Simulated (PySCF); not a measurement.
**SOF2 (thionyl fluoride) at MP2/STO-3G**

Aim: the vertical ionisation energy of SOF2 (thionyl fluoride) at MP2/STO-3G, from 2 runs. The job is set up through a Python script.

Program for the calculation: PySCF 2.14.0.

13 further runs of the same task are left out: 4 that didn't finish, 9 set aside as unsound or not needed.

**What is known from experiment.**

Rotational spectroscopy of the gas gives, in the A-reduction, $A = 8614.8$ MHz, $B = 8356.95$ MHz and $C = 4952.94$ MHz, as compiled in a reference work [4]. These constants include vibrational averaging, which usually leaves them a few tenths of a percent below those of the static equilibrium structure. That difference far exceeds the last digits quoted, so a calculation without vibrational corrections should not be judged by them.

The molecule is pyramidal, with sulfur at the apex. Compiled bond lengths are $141.2$ pm for S–O [1] and $1.585 \pm 0.005$ Å for S–F [2]. The F–S–O angle is $106.8^\circ$ [1] and the F–S–F angle $92.8 \pm 1^\circ$ [2]. A rigid molecule built from these four values, with the most abundant isotopes, reproduces the three rotational constants to roughly $0.1\,\%$. This shows that the figures are mutually consistent, but not that they are independent.

The total dipole moment is $1.63$ D, also a compiled value [3]. By symmetry it lies in the mirror plane that contains the S–O bond.

The F 1s binding energy depends most on an outside calibration. Gas-phase photoelectron spectroscopy with Mg K$\alpha$ radiation puts it at $693.6$ eV, on a scale where F 1s of CHF$_3$ lies at $694.4$ eV [5]. Any revision of that reference moves the value equally. A Hartree–Fock orbital energy omits the relaxation around the core hole and so overestimates the binding energy.

Sources

[1] a printed reference work, on bond angles and electron pair repulsion in molecules
[2] a printed reference work, on bond lengths and angles of inorganic molecules
[3] a printed reference work, on dielectric and dipole properties of inorganic substances
[4] a printed reference work, on rotational and centrifugal distortion constants of asymmetric rotors
[5] a printed reference work, on fluorine core-level binding energies from photoelectron spectroscopy

The runs below aren't set against these values.

### Step 1. Starting point

The species is SOF2 (4 atoms), meant as a singlet with charge 0. SMILES: `O=S(F)F`. The coordinates come from a PBE0-D4/def2-TZVP relaxation.

Bond lengths: O1–S2 1.419 Å, S2–F3 1.588 Å, S2–F4 1.588 Å. Angles: O1–S2–F3 106.5°, O1–S2–F4 106.4°, F3–S2–F4 93.0°.

### Step 2. A single-point energy at MP2/STO-3G

The input, job.py:

```python
from pyscf import gto, mp

mol = gto.Mole()
mol.atom = [
    ('O', (0.932400, 0.066600, -1.017800)),
    ('S', (-0.151300, -0.426200, -0.245700)),
    ('F', (-1.124400, 0.804200, 0.000400)),
    ('F', (0.343300, -0.444600, 1.263100)),
]
mol.basis = 'sto-3g'
mol.charge = 0
mol.verbose = 4
mol.max_memory = 1860
mol.build()

mf = mol.RHF()
mf.conv_tol = 1e-10
mf.kernel()
if not mf.converged:
    mf = mf.newton().run(mf.mo_coeff, mf.mo_occ)

pt = mp.MP2(mf, frozen=8).run()
etot = pt.e_tot
print('Final energy', etot)
```

Run with:

```
$ OMP_NUM_THREADS=1 python job.py
```

Output:

```text
PySCF version 2.14.0

[INPUT] num. atoms = 4
[INPUT] num. electrons = 42
[INPUT] charge = 0
[INPUT] spin (= nelec alpha-beta = 2S) = 0
[INPUT] symmetry False subgroup None
[INPUT] Mole.unit = angstrom
[INPUT] Symbol           X                Y                Z      unit          X                Y                Z       unit  Magmom
[INPUT]  1 O      0.932400000000   0.066600000000  -1.017800000000 AA    1.761980638544   0.125855759896  -1.923363249582 Bohr   0.0
[INPUT]  2 S     -0.151300000000  -0.426200000000  -0.245700000000 AA   -0.285915562647  -0.805401274290  -0.464305708806 Bohr   0.0
[INPUT]  3 F     -1.124400000000   0.804200000000   0.000400000000 AA   -2.124808054461   1.519717749375   0.000755890450 Bohr   0.0
[INPUT]  4 F      0.343300000000  -0.444600000000   1.263100000000 AA    0.648742978563  -0.840172234982   2.386913067938 Bohr   0.0

nuclear repulsion = 193.929517224793
number of shells = 14
number of NR pGTOs = 72
number of NR cGTOs = 24
basis = sto-3g
ecp = {}

******** <class 'pyscf.scf.hf.RHF'> ********
method = RHF
initial guess = minao
damping factor = 0
level_shift factor = 0
DIIS = <class 'pyscf.scf.diis.CDIIS'>
diis_start_cycle = 1
diis_space = 8
diis_damp = 0
SCF conv_tol = 1e-10
SCF conv_tol_grad = None
SCF max_cycles = 50
direct_scf = True
direct_scf_tol = 1e-13
Set gradient conv threshold to 1e-05
Initial guess from minao.
init E= -663.595185036136
  HOMO = -0.342607116088212  LUMO = 0.108033975145127  gap/eV = 12.26257
cycle= 1 E= -662.648072681259  delta_E= 0.947  |g|= 0.661  |ddm|= 3.12
  HOMO = -0.218405966062544  LUMO = 0.273785028765921  gap/eV = 13.39320
cycle= 2 E= -662.808314441943  delta_E= -0.16  |g|= 0.284  |ddm|= 1.42
  HOMO = -0.30789513356025  LUMO = 0.31632115686708  gap/eV = 16.98579
cycle= 3 E= -662.835910175804  delta_E= -0.0276  |g|= 0.0864  |ddm|= 0.518
  HOMO = -0.28434189729541  LUMO = 0.327712432901536  gap/eV = 16.65485
cycle= 4 E= -662.839098647311  delta_E= -0.00319  |g|= 0.0254  |ddm|= 0.148
  HOMO = -0.287872876816835  LUMO = 0.332047623970605  gap/eV = 16.86890
cycle= 5 E= -662.839781975699  delta_E= -0.000683  |g|= 0.0049  |ddm|= 0.112
  HOMO = -0.286806995953672  LUMO = 0.331309694537477  gap/eV = 16.81981
cycle= 6 E= -662.839802026054  delta_E= -2.01e-05  |g|= 0.00111  |ddm|= 0.0181
  HOMO = -0.287127614585757  LUMO = 0.331476313234536  gap/eV = 16.83307
cycle= 7 E= -662.839803253489  delta_E= -1.23e-06  |g|= 0.000264  |ddm|= 0.00418
  HOMO = -0.286989933052259  LUMO = 0.33142393911121  gap/eV = 16.82790
cycle= 8 E= -662.839803342149  delta_E= -8.87e-08  |g|= 5.21e-05  |ddm|= 0.00133
  HOMO = -0.286986989894171  LUMO = 0.331434571931762  gap/eV = 16.82811
cycle= 9 E= -662.839803345581  delta_E= -3.43e-09  |g|= 1.21e-05  |ddm|= 0.000235
  HOMO = -0.286980167772484  LUMO = 0.331431970910588  gap/eV = 16.82785
cycle= 10 E= -662.839803345752  delta_E= -1.71e-10  |g|= 2.72e-06  |ddm|= 5.55e-05
  HOMO = -0.286979726602229  LUMO = 0.331432003849263  gap/eV = 16.82784
cycle= 11 E= -662.839803345759  delta_E= -7.05e-12  |g|= 7.61e-07  |ddm|= 9.7e-06
  HOMO = -0.286979774901925  LUMO = 0.331432038360037  gap/eV = 16.82784
Extra cycle  E= -662.83980334576  delta_E= -6.82e-13  |g|= 3.97e-07  |ddm|= 1.74e-06
converged SCF energy = -662.83980334576

******** <class 'pyscf.mp.mp2.RMP2'> ********
nocc = 13, nmo = 16
frozen orbitals 8
E(RMP2) = -662.957132001074  E_corr = -0.117328655313765
E(SCS-RMP2) = -662.961534817982  E_corr = -0.121731472222238
E_corr(same-spin) = -0.0219956701780152
E_corr(oppo-spin) = -0.0953329851357495
Final energy -662.9571320010739
```

Wall time 0.54 s (1 thread of Arm Neoverse V2, shared host); peak memory 0.12 GiB.

### Step 3. The doublet cation

The input, input.py:

```python
from pyscf import gto, mp

system = gto.Mole()
system.atom = 'O 0.932400 0.066600 -1.017800; S -0.151300 -0.426200 -0.245700; F -1.124400 0.804200 0.000400; F 0.343300 -0.444600 1.263100'
system.spin = 1
system.verbose = 3
system.max_memory = 1860
system.charge = 1
system.basis = 'sto-3g'
system.build()

mf = system.UHF()
mf.conv_tol = 1e-10
mf.kernel()
if not mf.converged:
    mf = mf.newton().run(mf.mo_coeff, mf.mo_occ)

pt = mp.MP2(mf, frozen=8).run()
energy = pt.e_tot
print('E(%s) = %.9f' % ('MP2', energy))
```

Run with:

```
$ OMP_NUM_THREADS=1 python input.py
```

Output:

```text
converged SCF energy = -662.631455284666  <S^2> = 0.77601327  2S+1 = 2.0258463
E(UMP2) = -662.728165068971  E_corr = -0.0967097843052516
E(SCS-UMP2) = -662.734469265011  E_corr = -0.103013980344971
E(MP2) = -662.728165069
```

It took 0.58 s on 1 thread of Arm Neoverse V2, shared host; peak memory 0.12 GiB.

### Step 4. Outcome

Level: MP2/STO-3G, 8 core orbitals frozen.

| quantity | value |
| --- | --- |
| singlet SOF2: total energy | -662.95713 Eh |
| singlet SOF2: dipole moment (Hartree–Fock density) | 2.37 D |
| singlet SOF2: HOMO energy (Hartree–Fock orbitals) | -7.81 eV |
| singlet SOF2: LUMO energy (Hartree–Fock orbitals) | 9.02 eV |
| singlet SOF2: HOMO–LUMO gap (Hartree–Fock orbitals) | 16.83 eV |
| singlet SOF2: correlation energy (8 core orbitals frozen) | -117.3 mEh |
| doublet cation: total energy | -662.72817 Eh |
| doublet cation: HOMO energy (Hartree–Fock orbitals) (highest over α and β) | -20.11 eV |
| doublet cation: LUMO energy (Hartree–Fock orbitals) (lowest over α and β) | -3.76 eV |
| doublet cation: correlation energy (8 core orbitals frozen) | -96.7 mEh |
| doublet cation: ⟨S²⟩ of the reference determinant | 0.776 |
| vertical ionisation energy (to the doublet cation) | 6.231 eV |

**Reading.** Removing an electron at fixed nuclei costs 6.23 eV (144 kcal/mol). In a minimal basis such a difference can be off by several eV, whatever the method.
